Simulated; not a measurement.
# GaN (F-43m): calculation of the dielectric tensor and Born charges from a Python script

How polarisable is GaN (F-43m), and how large are its Born charges? A script is to give a calculation of the dielectric tensor and Born charges; the system is GaN (F-43m).

Computed with the Python package of the program. Level of theory: DFT PBE, plane waves, norm-conserving potentials.

**1. The structure**

The structure is cubic, space group F-43m (No. 216). The conventional cell has a = 4.507 Å, b = 4.507 Å, c = 4.507 Å, α = 90.00°, β = 90.00°, γ = 90.00°. Ga (site symmetry -43m) has 4 N at 1.95 Å as nearest neighbours. Around N (site symmetry -43m) lie 4 Ga at 1.95 Å.

The script holds or builds the structure itself.

**2. Script**

File run_eps.py:

```python
import dft as az
import numpy as np

xtal = (
    az.Lattice.of((0.0, 2.25350061, 2.25350061), (2.25350061, 0.0, 2.25350061), (2.25350061, 2.25350061, 0.0))
    .atom("Ga", (0.0, 0.0, 0.0))
    .atom("N", (0.75, 0.75, 0.75))
)

base = (
    xtal.calculation()
    .scf(lower_state_search="light")
    .mixing("msr1", preconditioner="none")
    .functional(az.Functional.PBE)
    .eigensolver("auto", full_accuracy=True)
    .accuracy("medium")
    .kpoints(5, 5, 5, center="monkhorst-pack")
    .pseudopotentials("nc")
    .occupations("fixed")
    .dielectric()
)
result = base.run(threads=1, pin="off")
response = result.dielectric
eps = np.asarray(response.eps_inf)

values = np.linalg.eigvalsh(eps)
print("principal values of eps_inf:", np.round(values, 3))
print("refractive indices:", np.round(np.sqrt(values), 3))
for site, z in zip(result.lattice.sites, response.zstar_e):
    print(f"{site.symbol:2s} Z* trace/3 = {np.trace(z) / 3:+.3f} e")
print(f"charge neutrality missed by {response.zstar_sum_residual_pre_e:.4f} e before the sum rule")
```

**3. The calls as engine input**

The engine receives this input:

```yaml
crystal:
  lattice:
    - [0.0, 2.25350061, 2.25350061]
    - [2.25350061, 0.0, 2.25350061]
    - [2.25350061, 2.25350061, 0.0]
  atoms:
    - { symbol: Ga, position: [0.0, 0.0, 0.0] }
    - { symbol: "N", position: [0.75, 0.75, 0.75] }
accuracy: medium
kpoints:
  mp_grid:
    grid: [5, 5, 5]
    shift: [0.0, 0.0, 0.0]
hamiltonian:
  xc: pbe
  pseudopotentials:
    kind: nc
scf:
  lower_state_search: light
  mixing:
    algorithm: msr1
    preconditioner: none
  occupations:
    method: fixed
  eigensolver:
    kind: auto
    full_accuracy: true
dielectric: {}
```

**4. Running it**

The run is started by

```
$ python run_eps.py
```

Q: Predict the main results. Wanted: free energy; gap on the mesh; electronic dielectric constant; largest mean Born charge.

The runs gave:

```
                      quantity                               value
                   free energy  -2376.3179 eV (-1188.1590 eV/atom)
               gap on the mesh                             1.73 eV
electronic dielectric constant                                5.99
      largest mean Born charge                       +2.68 e on Ga
```

The mean electronic dielectric constant of 5.99 means a refractive index near 2.45 below the gap, the same along all axes. The ions' share of the static constant isn't in it. On the mesh the gap is 1.73 eV; the true edges may lie between its points. A measured gap of GaN is 3.299 eV (direct; 0 K; a printed reference work, textbook); the calculated 1.73 eV misses it by -47.5 %. Semilocal functionals underestimate gaps, which is the main cause of such a shortfall; excitons and temperature, left out, lower measured gaps and so can't explain it. With fixed filling the reported Fermi level is the top filled level among the k-points of the SCF. Energy and stress may still move on a finer k-point mesh. Pressure is positive in compression. This cell is a computed structure, which may not be the phase found in nature. This is the electronic (clamped-ion) response; a semilocal gap that is too small tends to raise it. The typed mesh is that of the SCF; the response is solved on denser meshes that the run picks.

**Sources of the measured values.**

From a printed reference work, textbook, for a bulk crystal of GaN at 0 K: band gap 3.299 eV (direct).

Run times: of two timed runs behind this (inputs of 2 atoms), the shorter took 34 s of wall time and the longer 35 s, on one thread of Arm Neoverse V1. The hosts were shared, and the program was a development build.
